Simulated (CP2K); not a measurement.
# GeH3Cl (chlorogermane) at PM6

Aim: the energy change on altering one bond length of GeH3Cl (chlorogermane) at PM6, from 2 runs. 

Program for the calculation: CP2K 2026.2.

**What is known from experiment.**

The values here refer to the free GeH₃Cl molecule, a symmetric top of C₃ᵥ symmetry, and all are compiled values from reference works. The Ge–Cl bond length is 2.150 Å, from infrared and microwave spectroscopy of the gas [3]. The total electric dipole moment in the gas phase is 2.13 ± 0.02 D [2].

Vibrational spectroscopy of the gas gives all six fundamentals, three of species a₁ and three doubly degenerate ones of species e. The Ge–H stretches lie at 2121 cm⁻¹ (ν₁, a₁) and 2129.1 cm⁻¹ (ν₄, e) [1]. The GeH₃ deformations follow at 848 cm⁻¹ (ν₂, a₁) and 874.7 cm⁻¹ (ν₅, e), and the GeH₃ rock at 603.9 cm⁻¹ (ν₆, e) [1]. The lowest fundamental, mainly the Ge–Cl stretch, is at 423 cm⁻¹ (ν₃, a₁) [1]. The two Ge–H stretches are thus only about 8 cm⁻¹ apart, with the degenerate one higher, while the two deformations differ by about 27 cm⁻¹ in the same order.

These are observed fundamentals, and anharmonicity places the two Ge–H stretches some tens of cm⁻¹ below the corresponding harmonic frequencies, with much smaller effects expected for the Ge–Cl stretch. The compiled values suit a general check of a calculation better than a fine test.

Sources

[1] a printed reference work, on vibrational frequencies of small polyatomic molecules
[2] a printed reference work, on gas-phase electric dipole moments of inorganic molecules
[3] a printed reference work, on gas-phase molecular structures, bond lengths and angles

This is context; the session makes no direct comparison.

**1. The structure to begin with**

GeH3Cl has 5 atoms, charge 0, and is taken as a singlet. As SMILES, `[Cl][GeH3]`. Geometry: relaxed at PBE0-D4/def2-TZVP.

Bond lengths: Cl1–Ge2 2.155 Å, Ge2–H3 1.532 Å, Ge2–H4 1.532 Å, Ge2–H5 1.532 Å. Angles: Cl1–Ge2–H3 107.1°, Cl1–Ge2–H4 107.1°, Cl1–Ge2–H5 107.1°, H3–Ge2–H4 111.7°, H3–Ge2–H5 111.7°, H4–Ge2–H5 111.7°.

**2. The energy at PM6**

Input file job.inp:

```
&force_eval
  method QS
  &dft
    &qs
      method PM6
      eps_default 1.0E-10
      &se
        &coulomb
          cutoff [angstrom] 50
          rc_range [angstrom] 0
        &end coulomb
        &exchange
          cutoff [angstrom] 50
          rc_range [angstrom] 0
        &end exchange
      &end se
    &end qs
    &poisson
      periodic NONE
      poisson_solver ANALYTIC
    &end poisson
    &scf
      scf_guess ATOMIC
      eps_scf 1.0E-07
      max_scf 80
      added_mos 4
      &diagonalization
        algorithm STANDARD
      &end diagonalization
      &mixing
        method DIRECT_P_MIXING
        alpha 0.4
      &end mixing
    &end scf
    &print
      &moments
        periodic F
        reference COM
        max_moment 1
      &end moments
      &mo ON
        energies T
        occupation_numbers T
        ndigits 6
        &each
          qs_scf 0
        &end each
        add_last NUMERIC
      &end mo
      &hirshfeld OFF
      &end hirshfeld
    &end print
  &end dft
  &subsys
    &cell
      abc 12.9 12.3 12.4
      periodic NONE
    &end cell
    &coord
      UNIT bohr
      Cl    -3.5447483    -0.0474321     1.2118814
      Ge     0.3057577    -0.0262672    -0.1145174
      H      0.3031121     1.2400383    -2.7176151
      H      1.1697405    -2.7848894    -0.2656955
      H      1.8604354     1.4794666     1.8079010
    &end coord
    &topology
      &center_coordinates
      &end center_coordinates
    &end topology
  &end subsys
&end force_eval

&global
  project_name job
  run_type ENERGY
  print_level MEDIUM
&end global
```

On the command line:

```bash
$ OMP_NUM_THREADS=1 cp2k.psmp job.inp > job.out
```

The log of the run:

```text
CP2K| version string:                                       CP2K version 2026.2
[...]
 GLOBAL| Method name                                                        CP2K
[...]
 GLOBAL| Run type                                                         ENERGY
[...]
                             - Atoms:                                          5
[...]
                             - Spherical basis functions:                     16
[...]
 Number of electrons:                                                         14
[...]
     1 P_Mix/Diag. 0.40E+00    0.0     0.80809008       -11.8321362927 -1.18E+01
[...]
    15 DIIS/Diag.  0.34E-07    0.0     0.00000006       -13.8151559534 -1.88E-13
  *** SCF run converged in    15 steps ***
  Core-core repulsion energy [eV]:                            355.26342199649565
  Core Hamiltonian energy [eV]:                              -581.53816696428487
  Two-electron integral energy [eV]:                         -299.30953343645757
  Electronic energy [eV]:                                    -731.19293368251363
  Total energy [eV]:                                         -375.92951168601809
  Atomic reference energy [eV]:                               375.23913044444373
  Heat of formation [kcal/mol]:                               -15.92057090495389
[...]
 SE_DIPOLE| Moment [Debye]         -2.56027937      -0.01410881       0.88190927
 SE_DIPOLE| Derivative [a.u.]       0.00000000       0.00000000       0.00000000
 ENERGY| Total FORCE_EVAL ( QS ) energy [hartree]            -13.815155953394918
[...]
```

Run time: 0.26 s. Hardware: 1 thread of Arm Neoverse V1, shared host.

**3. The distorted shape at the same level**

Input file run.inp:

```
&GLOBAL
  PROJECT run
  RUN_TYPE ENERGY
  PRINT_LEVEL MEDIUM
&END GLOBAL

&FORCE_EVAL
  METHOD QUICKSTEP
  &DFT
    &QS
      METHOD PM6
      EPS_DEFAULT 1.0E-10
      &SE
        &COULOMB
          CUTOFF [angstrom] 50
          RC_RANGE [angstrom] 0
        &END COULOMB
        &EXCHANGE
          CUTOFF [angstrom] 50
          RC_RANGE [angstrom] 0
        &END EXCHANGE
      &END SE
    &END QS
    &POISSON
      PERIODIC NONE
      POISSON_SOLVER ANALYTIC
    &END POISSON
    &SCF
      SCF_GUESS ATOMIC
      EPS_SCF 1.0E-07
      MAX_SCF 80
      ADDED_MOS 4
      &DIAGONALIZATION
        ALGORITHM STANDARD
      &END DIAGONALIZATION
      &MIXING
        METHOD DIRECT_P_MIXING
        ALPHA 0.4
      &END MIXING
    &END SCF
    &PRINT
      &MOMENTS
        PERIODIC F
        REFERENCE COM
        MAX_MOMENT 1
      &END MOMENTS
      &MO ON
        ENERGIES T
        OCCUPATION_NUMBERS T
        NDIGITS 6
        &EACH
          QS_SCF 0
        &END EACH
        ADD_LAST NUMERIC
      &END MO
      &HIRSHFELD OFF
      &END HIRSHFELD
    &END PRINT
  &END DFT
  &SUBSYS
    &CELL
      ABC 13.8 13.2 13.6
      PERIODIC NONE
    &END CELL
    &COORD
      UNIT bohr
      Cl    -5.4103483    -1.8542994    -1.0950037
      Ge    -1.5598423    -1.8331345    -2.4214025
      H     -1.5624879    -0.5668290    -5.0245002
      H     -0.6958595    -4.5917567    -2.5725805
      H      1.8604354     1.4794666     1.8079010
    &END COORD
    &TOPOLOGY
      &CENTER_COORDINATES
      &END CENTER_COORDINATES
    &END TOPOLOGY
  &END SUBSYS
&END FORCE_EVAL
```

On the command line:

```bash
$ OMP_NUM_THREADS=1 cp2k.psmp -i run.inp > run.out 2>&1
```

The log of the run:

```text
CP2K| version string:                                       CP2K version 2026.2
[...]
 GLOBAL| Method name                                                        CP2K
[...]
 GLOBAL| Run type                                                         ENERGY
[...]
 GENERATE| WARNING:: No connections detected for Hydrogen - Atom Nr:         5 !
 GENERATE|  Preliminary Number of Bonds generated:                             0
 GENERATE|  Achieved consistency in connectivity generation.
[...]
                             - Atoms:                                          5
[...]
                             - Spherical basis functions:                     16
[...]
 Number of electrons:                                                         14
[...]
     1 P_Mix/Diag. 0.40E+00    0.0     0.91802970       -11.9514851868 -1.20E+01
[...]
    22 DIIS/Diag.  0.48E-07    0.0     0.00000008       -13.6118413629 -2.84E-14
  *** SCF run converged in    22 steps ***
  Core-core repulsion energy [eV]:                            326.77485766464332
  Core Hamiltonian energy [eV]:                              -576.61265741472664
  Two-electron integral energy [eV]:                         -241.11848114026637
  Electronic energy [eV]:                                    -697.17189798485970
  Total energy [eV]:                                         -370.39704032021643
  Atomic reference energy [eV]:                               375.23913044444373
  Heat of formation [kcal/mol]:                               111.66125976301070
[...]
 SE_DIPOLE| Moment [Debye]         -3.57977999      -1.13317354      -0.59495855
 SE_DIPOLE| Derivative [a.u.]       0.00000000       0.00000000       0.00000000
 ENERGY| Total FORCE_EVAL ( QS ) energy [hartree]            -13.611841362892434
[...]
```

Run time: 0.28 s. Hardware: 1 thread of Arm Neoverse V1, shared host.

**4. Summary of results**

Level: PM6.

```
                                                          quantity           value
                                         first shape: total energy    -13.81516 Eh
                                        first shape: dipole moment          2.71 D
                                          first shape: HOMO energy       -10.74 eV
                                          first shape: LUMO energy        -0.87 eV
                                        first shape: HOMO–LUMO gap         9.86 eV
                                    first shape: heat of formation  -15.9 kcal/mol
                                     distorted shape: total energy    -13.61184 Eh
                                    distorted shape: dipole moment          3.80 D
                                      distorted shape: HOMO energy        -7.64 eV
                                      distorted shape: LUMO energy        -2.70 eV
                                    distorted shape: HOMO–LUMO gap         4.94 eV
                                distorted shape: heat of formation  111.7 kcal/mol
energy change with the Ge2–H5 bond stretched from 1.532 to 3.370 Å        5.532 eV
```

**Reading.** One bond (distorted shape) is far stretched, which a spin-restricted single reference describes badly. With the Ge2–H5 bond stretched from 1.532 to 3.370 Å the energy rises by 5.53 eV (128 kcal/mol). The first shape isn't relaxed at this level, so the change isn't measured from a minimum. A restricted reference can't describe the breaking bond well at this length.
